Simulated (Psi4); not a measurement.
# SnCl4 (tin tetrachloride): MP2/def2-SVP (core potential), part 2 of 2

Psi4 1.11.

### 3 The triplet, same level

File cl4sn.py:

```python
import psi4

psi4.set_memory('2200 MB')
psi4.set_num_threads(1)
psi4.set_output_file('run.log', False)

geom = psi4.geometry("""
0 3
Cl    -1.096620    -0.161700     2.000940
Sn    -0.000010     0.000000    -0.000030
Cl     1.898840    -1.273760     0.066050
Cl    -1.361990    -0.748170    -1.678550
Cl     0.559780     2.183620    -0.388420
symmetry c1
no_reorient
no_com
""")

options = {'basis': 'def2-SVP', 'reference': 'uhf', 'puream': True, 'e_convergence': 1e-09, 'd_convergence': 1e-08, 'scf_type': 'pk', 'num_frozen_docc': 24, 'mp2_type': 'conv', 'maxiter': 100}
psi4.set_options(options)

e_tot = psi4.energy('mp2', molecule=geom)
print('E =', round(e_tot, 9))
for k, v in sorted(psi4.core.scalar_variables().items()):
    print(f'{k:45s} {v:18.10f}')
```

Run with:

```console
$ python cl4sn.py
```

run.log:

```text
irianni,

    h
    h
    h

    -----------------------------------------------------------------------

    Memory:     2.0 GiB
    Threads:    1
                ecpint, einsums, f̶o̶r̶t̶e̶, gauxc, gcp, g̶d̶m̶a̶, geometric, g̶p̶u̶_̶d̶f̶c̶c̶,
                i̶n̶t̶e̶g̶r̶a̶t̶o̶r̶x̶x̶, i̶p̶i̶, libefp, m̶d̶i̶, m̶p̶2̶d̶, m̶r̶c̶c̶, ooo,
                o̶p̶e̶n̶f̶e̶r̶m̶i̶o̶n̶p̶s̶i̶4̶, pcmsolver, p̶s̶i̶4̶f̶o̶c̶k̶c̶i̶, p̶s̶i̶x̶a̶s̶,
                p̶y̶e̶i̶n̶s̶u̶m̶s̶, r̶e̶s̶p̶, s̶i̶m̶i̶n̶t̶, s̶n̶s̶m̶p̶2̶,
                v̶2̶r̶d̶m̶_̶c̶a̶s̶s̶c̶f̶

   => Loading Basis Set <=

    Name: DEF2-SVP
    Role: ORBITAL
    Keyword: BASIS

    !!!  WARNING: ECP capability is in beta. Please check occupations closely.  !!!

         ---------------------------------------------------------
                                   SCF
                              UHF Reference
                        1 Threads,   2098 MiB Core
         ---------------------------------------------------------

  ==> Geometry <==

    Molecular point group: c1
    Full point group: C1

    Geometry (in Angstrom), charge = 0, multiplicity = 3:

       Center              X                  Y                   Z               Mass
    ------------   -----------------  -----------------  -----------------  -----------------
         CL          -1.096620000000    -0.161700000000     2.000940000000    34.968852682000
         SN          -0.000010000000     0.000000000000    -0.000030000000   119.902201630000
         CL           1.898840000000    -1.273760000000     0.066050000000    34.968852682000
         CL          -1.361990000000    -0.748170000000    -1.678550000000    34.968852682000
         CL           0.559780000000     2.183620000000    -0.388420000000    34.968852682000

  Running in c1 symmetry.

  Rotational constants: A =      0.03455  B =      0.03455  C =      0.03455 [cm^-1]
  Rotational constants: A =   1035.78294  B =   1035.77697  C =   1035.76596 [MHz]
  Nuclear repulsion =  591.733398551291771

  Charge       = 0
  Multiplicity = 3
  Electrons    = 90
  Nalpha       = 46
  Nbeta        = 44

  ==> Algorithm <==

  SCF Algorithm Type is PK.
  DIIS enabled.
  MOM disabled.
  Fractional occupation disabled.
  Guess Type is SAD.
  Energy threshold   = 1.00e-09
  Density threshold  = 1.00e-08
  Integral threshold = 1.00e-12

  ==> Primary Basis <==

  Basis Set: DEF2-SVP
    Blend: DEF2-SVP
    Number of shells: 42
    Number of basis functions: 98
    Number of Cartesian functions: 104
    Spherical Harmonics?: true
    Max angular momentum: 2

  Core potential: DEF2-SVP
    Number of shells: 4
    Number of ECP primitives: 18
    Number of ECP core electrons: 28
    Max angular momentum: 3

  ==> Integral Setup <==

  Using in-core PK algorithm.
   Calculation information:
      Number of atoms:                   5
      Number of AO shells:              42
      Number of primitives:             95
      Number of atomic orbitals:       104
      Number of basis functions:        98

      Integral cutoff                 1.00e-12
      Number of threads:                 1

  Performing in-core PK
  Using 23537052 doubles for integral storage.
  We computed 288554 shell quartets total.
  Whereas there are 408156 unique shell quartets.

  ==> DiskJK: Disk-Based J/K Matrices <==

    J tasked:                  Yes
    K tasked:                  Yes
    wK tasked:                  No
    Memory [MiB]:             1573
    Schwarz Cutoff:          1E-12

  Minimum eigenvalue in the overlap matrix is 2.4392499122E-02.
  Reciprocal condition number of the overlap matrix is 7.0904979421E-03.
    Using symmetric orthogonalization.

  ==> Pre-Iterations <==

  SCF Guess: Superposition of Atomic Densities via on-the-fly atomic UHF (no occupation information).

   -------------------------
    Irrep   Nso     Nmo
   -------------------------
     A         98      98
   -------------------------
    Total      98      98
   -------------------------

  ==> Iterations <==

                        Total Energy        Delta E     RMS |[F,P]|

   @UHF iter SAD: -2049.24198790818173   -2.04924e+03   0.00000e+00
   @UHF iter   1: -2050.65057752785469   -1.40859e+00   2.69080e-03 ADIIS/DIIS
   @UHF iter   2: -2050.68925403856565   -3.86765e-02   9.73282e-04 ADIIS/DIIS
   @UHF iter   3: -2050.69813670240410   -8.88266e-03   4.45930e-04 ADIIS/DIIS
   @UHF iter   4: -2050.70311477644873   -4.97807e-03   3.09528e-04 ADIIS/DIIS
   @UHF iter   5: -2050.70954318581471   -6.42841e-03   3.06140e-04 ADIIS/DIIS
   @UHF iter   6: -2050.71130342144306   -1.76024e-03   3.08272e-04 ADIIS/DIIS
   @UHF iter   7: -2050.71236058104569   -1.05716e-03   3.23785e-04 ADIIS/DIIS
   @UHF iter   8: -2050.70837252346610    3.98806e-03   1.90100e-04 ADIIS/DIIS
   @UHF iter   9: -2050.71111254154721   -2.74002e-03   1.88189e-04 ADIIS/DIIS
[... 23 lines of further cycles ...]
   @UHF iter  33: -2050.71379376413233   -1.40972e-11   1.81324e-08 DIIS
   @UHF iter  34: -2050.71379376416598   -3.36513e-11   1.87433e-08 DIIS
   @UHF iter  35: -2050.71379376416371    2.27374e-12   1.83521e-08 DIIS
   @UHF iter  36: -2050.71379376416689   -3.18323e-12   1.83513e-08 DIIS
   @UHF iter  37: -2050.71379376416553    1.36424e-12   1.84544e-08 DIIS
   @UHF iter  38: -2050.71379376416007    5.45697e-12   1.84416e-08 DIIS
   @UHF iter  39: -2050.71379376416098   -9.09495e-13   1.85040e-08 DIIS
   @UHF iter  40: -2050.71379376415371    7.27596e-12   1.68925e-08 DIIS
   @UHF iter  41: -2050.71379376417235   -1.86446e-11   1.27969e-08 DIIS
   @UHF iter  42: -2050.71379376421828   -4.59295e-11   7.00012e-09 DIIS
  Energy and wave function converged.

  ==> Post-Iterations <==

   @Spin Contamination Metric:   3.379905758E-02
   @S^2 Expected:                2.000000000E+00
   @S^2 Observed:                2.033799058E+00
   @S   Expected:                1.000000000E+00
   @S   Observed:                1.000000000E+00

    Orbital Energies [Eh]
    ---------------------

    Alpha Occupied:

       1A   -104.873433     2A   -104.873370     3A   -104.772487
       4A   -104.772455     5A    -10.638335     6A    -10.638279
       7A    -10.536863     8A    -10.536860     9A     -8.123682
      10A     -8.123625    11A     -8.109160    12A     -8.109104
      13A     -8.105711    14A     -8.105656    15A     -8.013978
      16A     -8.013973    17A     -8.008037    18A     -8.008027
[... 7 lines of this table left out ...]
      40A     -0.539994    41A     -0.505555    42A     -0.467313
      43A     -0.463606    44A     -0.454314    45A     -0.446725
      46A     -0.234942

    Alpha Virtual:

      47A      0.124516    48A      0.124575    49A      0.124955
      50A      0.235519    51A      0.314013    52A      0.324527
      53A      0.331747    54A      0.445621    55A      0.451296
      56A      0.565285    57A      0.584774    58A      0.597885
      59A      0.735098    60A      0.754075    61A      0.797095
      62A      0.856277    63A      0.909362    64A      0.930762
[... 9 lines of this table left out ...]
      92A      1.516145    93A      1.569153    94A      1.577078
      95A     15.600712    96A     15.604443    97A     15.607244
      98A     52.336213

    Beta Occupied:

       1A   -104.863500     2A   -104.863439     3A   -104.770264
       4A   -104.770232     5A    -10.627703     6A    -10.627648
       7A    -10.534309     8A    -10.534307     9A     -8.100106
      10A     -8.100052    11A     -8.099612    12A     -8.099559
      13A     -8.088733    14A     -8.088681    15A     -8.006854
      16A     -8.006849    17A     -8.006787    18A     -8.006777
[... 7 lines of this table left out ...]
      40A     -0.459206    41A     -0.456426    42A     -0.450462
      43A     -0.442048    44A     -0.410393

    Beta Virtual:

      45A     -0.186074    46A      0.071160    47A      0.149717
      48A      0.156560    49A      0.165024    50A      0.247996
      51A      0.340353    52A      0.342820    53A      0.352976
      54A      0.456200    55A      0.457860    56A      0.594510
      57A      0.599374    58A      0.610038    59A      0.756062
      60A      0.773975    61A      0.803292    62A      0.866590
[... 10 lines of this table left out ...]
      93A      1.582994    94A      1.589551    95A     15.608542
      96A     15.612237    97A     15.614969    98A     52.341455

    Final Occupation by Irrep:
              A
    DOCC [    44 ]
    SOCC [     2 ]
    NA   [    46 ]
    NB   [    44 ]

  @UHF Final Energy: -2050.71379376421828

   => Energetics <=

    Nuclear Repulsion Energy =            591.7333985512917707
    One-Electron Energy =               -4096.8932042003370952
    Two-Electron Energy =                1454.4460118848269303
    Total Energy =                      -2050.7137937642182806

  UHF NO Occupations:
  HONO-2 :   44  A 1.9886715
  HONO-1 :   45  A 1.0000000
  HONO-0 :   46  A 1.0000000
  LUNO+0 :   47  A 0.0113285
  LUNO+1 :   48  A 0.0014680
  LUNO+2 :   49  A 0.0011583
  LUNO+3 :   50  A 0.0010115

Computation Completed

Properties will be evaluated at   0.000000,   0.000000,   0.000000 [a0]

Properties computed using the SCF density matrix

 Multipole Moments:

 ------------------------------------------------------------------------------------
     Multipole            Electronic (a.u.)      Nuclear  (a.u.)        Total (a.u.)
 ------------------------------------------------------------------------------------

 L = 1.  Multiply by 2.5417464519 to convert [e a0] to [Debye]
 Dipole X            :         -1.0603028           -0.0000945           -1.0603973
 Dipole Y            :         -0.3921550           -0.0003213           -0.3924763
 Dipole Z            :          0.1390678           -0.0006047            0.1384631
 Magnitude           :                                                    1.1391453

 ------------------------------------------------------------------------------------

	total time  =          5 seconds =       0.08 minutes
 MINTS: Wrapper to libmints.

   Calculation information:
      Number of threads:                 1
      Number of atoms:                   5
      Number of AO shells:              42
      Number of SO shells:              42
      Number of primitives:             95
      Number of atomic orbitals:       104
      Number of basis functions:        98

      Number of irreps:                  1
      Integral cutoff                 1.00e-12
      Number of functions per irrep: [  98 ]

 OEINTS: Overlap, kinetic, potential, dipole, and quadrupole integrals
         stored in file 35.

      Computing two-electron integrals...done
      Computed 8313617 non-zero two-electron integrals.
        Stored in file 33.

  Module OCC Options:
  ----------------------------------------------------------------------------
  ACTIVE                        => (empty)
  BASIS_RELATIVISTIC            => (empty)
  BENCH                         => (empty)
  CACHELEVEL                    => (empty)
  CCL_ENERGY                    => (empty)
  CC_MAXITER                    => (empty)
  CC_TYPE                       => (empty)
  CEPA_OS_SCALE                 => (empty)
  CEPA_SOS_SCALE                => (empty)
  CEPA_SS_SCALE                 => (empty)
  CEPA_TYPE                     => (empty)
  CI_TYPE                       => (empty)
  CUBEPROP_BASIS_FUNCTIONS      => (empty)
  CUBEPROP_FILEPATH             => (empty)
  CUBEPROP_ISOCONTOUR_THRESHOLD => (empty)
  CUBEPROP_ORBITALS             => (empty)
  CUBEPROP_TASKS                => (empty)
  CUBIC_BASIS_TOLERANCE         => (empty)
  CUBIC_BLOCK_MAX_POINTS        => (empty)
  CUBIC_GRID_OVERAGE            => (empty)
  CUBIC_GRID_SPACING            => (empty)
  CUTOFF                        => (empty)
  DDX                           => (empty)
  DEBUG                         => (empty)
  DERTYPE                       => (empty)
  DF_BASIS_CC                   => (empty)
  DIE_IF_NOT_CONVERGED          => (empty)
  DIIS_MAX_VECS                 => (empty)
  DIIS_MIN_VECS                 => (empty)
  DKH_ORDER                     => (empty)
  DOCC                          => (empty)
  DO_DIIS                       => (empty)
  DO_LEVEL_SHIFT                => (empty)
  DO_SCS                        => (empty)
  DO_SOS                        => (empty)
  E3_SCALE                      => (empty)
  EA_POLES                      => (empty)
  EKT_EA                        => (empty)
  EKT_IP                        => (empty)
  EP_EA_POLES                   => (empty)
  EP_IP_POLES                   => (empty)
  EP_MAXITER                    => (empty)
  EXTERNAL_POTENTIAL_SYMMETRY   => (empty)
  E_CONVERGENCE                 => 1e-09           !
  FREEZE_CORE                   => (empty)
  FREEZE_CORE_POLICY            => (empty)
  FROZEN_DOCC                   => (empty)
  FROZEN_UOCC                   => (empty)
  INTEGRAL_PACKAGE              => (empty)
  IP_POLES                      => (empty)
  LEVEL_SHIFT                   => (empty)
  LITERAL_CFOUR                 => (empty)
  LS_THC_BASIS_TOLERANCE        => (empty)
  LS_THC_DF                     => (empty)
  LS_THC_PRUNING_SCHEME         => (empty)
  LS_THC_RADIAL_POINTS          => (empty)
  LS_THC_SPHERICAL_POINTS       => (empty)
  LS_THC_S_EPSILON              => (empty)
  LS_THC_WEIGHTS_TOLERANCE      => (empty)
  MAT_NUM_COLUMN_PRINT          => (empty)
  MAX_MOGRAD_CONVERGENCE        => (empty)
  MAX_RADIAL_MOMENT             => (empty)
  MBIS_D_CONVERGENCE            => (empty)
  MBIS_MAXITER                  => (empty)
  MBIS_PRUNING_SCHEME           => (empty)
  MBIS_RADIAL_POINTS            => (empty)
  MBIS_SPHERICAL_POINTS         => (empty)
  MOGRAD_DAMPING                => (empty)
  MOLDEN_WITH_VIRTUAL           => (empty)
  MO_MAXITER                    => (empty)
  MO_READ                       => (empty)
  MO_STEP_MAX                   => (empty)
  MO_WRITE                      => (empty)
  MP2_OS_SCALE                  => (empty)
  MP2_SOS_SCALE                 => (empty)
  MP2_SOS_SCALE2                => (empty)
  MP2_SS_SCALE                  => (empty)
  MP2_TYPE                      => CONV            !
  MP_TYPE                       => (empty)
  NAT_ORBS                      => (empty)
  NUM_FROZEN_DOCC               => 24              !
  NUM_FROZEN_UOCC               => (empty)
  NUM_GPUS                      => (empty)
  OCC_ORBS_PRINT                => (empty)
  OEPROP                        => (empty)
  OPT_METHOD                    => (empty)
  ORBITAL_OPTIMIZER_PACKAGE     => (empty)
  ORB_OPT                       => FALSE           !
  ORB_RESP_SOLVER               => (empty)
  ORTH_TYPE                     => (empty)
  OS_SCALE                      => (empty)
  PARENT_SYMMETRY               => (empty)
  PCG_BETA_TYPE                 => (empty)
  PCG_CONVERGENCE               => (empty)
  PCG_MAXITER                   => (empty)
  PCM                           => (empty)
  PE                            => (empty)
  PRINT                         => (empty)
  PRINT_NOONS                   => (empty)
  PROPERTIES                    => (empty)
  PROPERTIES_ORIGIN             => (empty)
  PUREAM                        => TRUE            !
  QC_MODULE                     => (empty)
  RAS1                          => (empty)
  RAS2                          => (empty)
  RAS3                          => (empty)
  RAS4                          => (empty)
  RELATIVISTIC                  => (empty)
  RELAXED                       => (empty)
  REMP_A                        => (empty)
  RESTRICTED_DOCC               => (empty)
  RESTRICTED_UOCC               => (empty)
  RMS_MOGRAD_CONVERGENCE        => (empty)
  R_CONVERGENCE                 => (empty)
  SCF_TYPE                      => PK              !
  SCREENING                     => (empty)
  SCS_TYPE                      => (empty)
  SOCC                          => (empty)
  SOS_TYPE                      => (empty)
  SPIN_SCALE_TYPE               => NONE            !
  SS_SCALE                      => (empty)
  SYMMETRIZE                    => (empty)
  TPDM_ABCD_TYPE                => (empty)
  WFN                           => (empty)
  WFN_TYPE                      => OMP2            !
  WRITER_FILE_LABEL             => (empty)
  ZORA_BASIS_TOLERANCE          => (empty)
  ZORA_NR_DEBUG                 => (empty)
  ZORA_PRUNING_SCHEME           => (empty)
  ZORA_RADIAL_POINTS            => (empty)
  ZORA_SPHERICAL_POINTS         => (empty)

 ==============================================================================
 ==============================================================================
 ==============================================================================

                             MP2

 ==============================================================================
 ==============================================================================
 ==============================================================================

	MO spaces per irreps...

	IRREP   FC   AOCC  BOCC  AVIR    BVIR  FV
	==========================================
	   A    24    22    20    52     54     0
	==========================================

	Computing MP2 energy using SCF MOs (Canonical MP2)...
	==============================================================================
	Nuclear Repulsion Energy (a.u.)    :   591.73339855129177
	SCF Energy (a.u.)                  : -2050.71379376421828
	REF Energy (a.u.)                  : -2050.71379376421828
	Alpha-Alpha Contribution (a.u.)    :    -0.09304818931910
	Alpha-Beta Contribution (a.u.)     :    -0.45034175611557
	Beta-Beta Contribution (a.u.)      :    -0.08396286521530
	Scaled_SS Correlation Energy (a.u.):    -0.05900368484480
	Scaled_OS Correlation Energy (a.u.):    -0.54041010733869
	SCS-MP2 Total Energy (a.u.)        : -2051.31320755640172
	SOS-MP2 Total Energy (a.u.)        : -2051.25420387155691
	SCSN-MP2 Total Energy (a.u.)       : -2051.02533322019872
	SCS-MP2-VDW Total Energy (a.u.)    : -2051.37873673931381
	SOS-PI-MP2 Total Energy (a.u.)     : -2051.34427222278009
	MP2 Correlation Energy (a.u.)      :    -0.62735281064997
	MP2 Total Energy (a.u.)            : -2051.34114657486816
	==============================================================================

	total time  =          4 seconds =       0.07 minutes
```

The script printed:

```text
E = -2051.341146575
CURRENT CORRELATION ENERGY                         -0.6273528106
CURRENT ENERGY                                  -2051.3411465749
CURRENT REFERENCE ENERGY                        -2050.7137937642
DD SOLVATION ENERGY                                 0.0000000000
HF KINETIC ENERGY                                1921.0677460227
HF POTENTIAL ENERGY                             -3971.7815397869
HF TOTAL ENERGY                                 -2050.7137937642
HF VIRIAL RATIO                                     2.0674864528
MP2 CORRELATION ENERGY                             -0.6273528106
MP2 DOUBLES ENERGY                                 -0.6273528106
MP2 OPPOSITE-SPIN CORRELATION ENERGY               -0.4503417561
MP2 SAME-SPIN CORRELATION ENERGY                   -0.1770110545
MP2 SINGLES ENERGY                                  0.0000000000
MP2 TOTAL ENERGY                                -2051.3411465749
NUCLEAR REPULSION ENERGY                          591.7333985513
ONE-ELECTRON ENERGY                             -4096.8932042003
PCM POLARIZATION ENERGY                             0.0000000000
PE ENERGY                                           0.0000000000
SCF ITERATION ENERGY                            -2050.7137937642
SCF ITERATIONS                                     42.0000000000
SCF TOTAL ENERGY                                -2050.7137937642
SCS(N)-MP2 CORRELATION ENERGY                      -0.3115394560
SCS(N)-MP2 TOTAL ENERGY                         -2051.0253332202
SCS-MP2 CORRELATION ENERGY                         -0.5994137922
SCS-MP2 TOTAL ENERGY                            -2051.3132075564
SCS-MP2-VDW CORRELATION ENERGY                     -0.6649429751
SCS-MP2-VDW TOTAL ENERGY                        -2051.3787367393
SOS-MP2 CORRELATION ENERGY                         -0.5404101073
SOS-MP2 TOTAL ENERGY                            -2051.2542038716
SOS-PI-MP2 CORRELATION ENERGY                      -0.6304784586
SOS-PI-MP2 TOTAL ENERGY                         -2051.3442722228
TWO-ELECTRON ENERGY                              1454.4460118848
```

Run time: 11 s. Hardware: 1 thread of AMD EPYC 7R43 (Zen 3), shared host; peak memory 0.57 GiB.

### 4 Outcome

The summary covers parts 1 to 2.

At MP2/def2-SVP (core potential), 24 core orbitals frozen:

| quantity | value |
| --- | --- |
| singlet: total energy | -2051.57175 Eh |
| singlet: HOMO energy (Hartree–Fock orbitals) | -13.10 eV |
| singlet: LUMO energy (Hartree–Fock orbitals) | 0.82 eV |
| singlet: HOMO–LUMO gap (Hartree–Fock orbitals) | 13.91 eV |
| singlet: correlation energy (24 core orbitals frozen) | -623.1 mEh |
| triplet: total energy | -2051.34115 Eh |
| triplet: HOMO energy (Hartree–Fock orbitals) (highest over α and β) | -6.39 eV |
| triplet: LUMO energy (Hartree–Fock orbitals) (lowest over α and β) | -5.06 eV |
| triplet: correlation energy (24 core orbitals frozen) | -627.4 mEh |
| triplet: ⟨S²⟩ of the reference determinant | 2.034 |
| vertical energy of the triplet above the singlet | 6.275 eV |

**Reading.** At this shape the triplet lies 6.28 eV (605 kJ/mol) above the singlet.
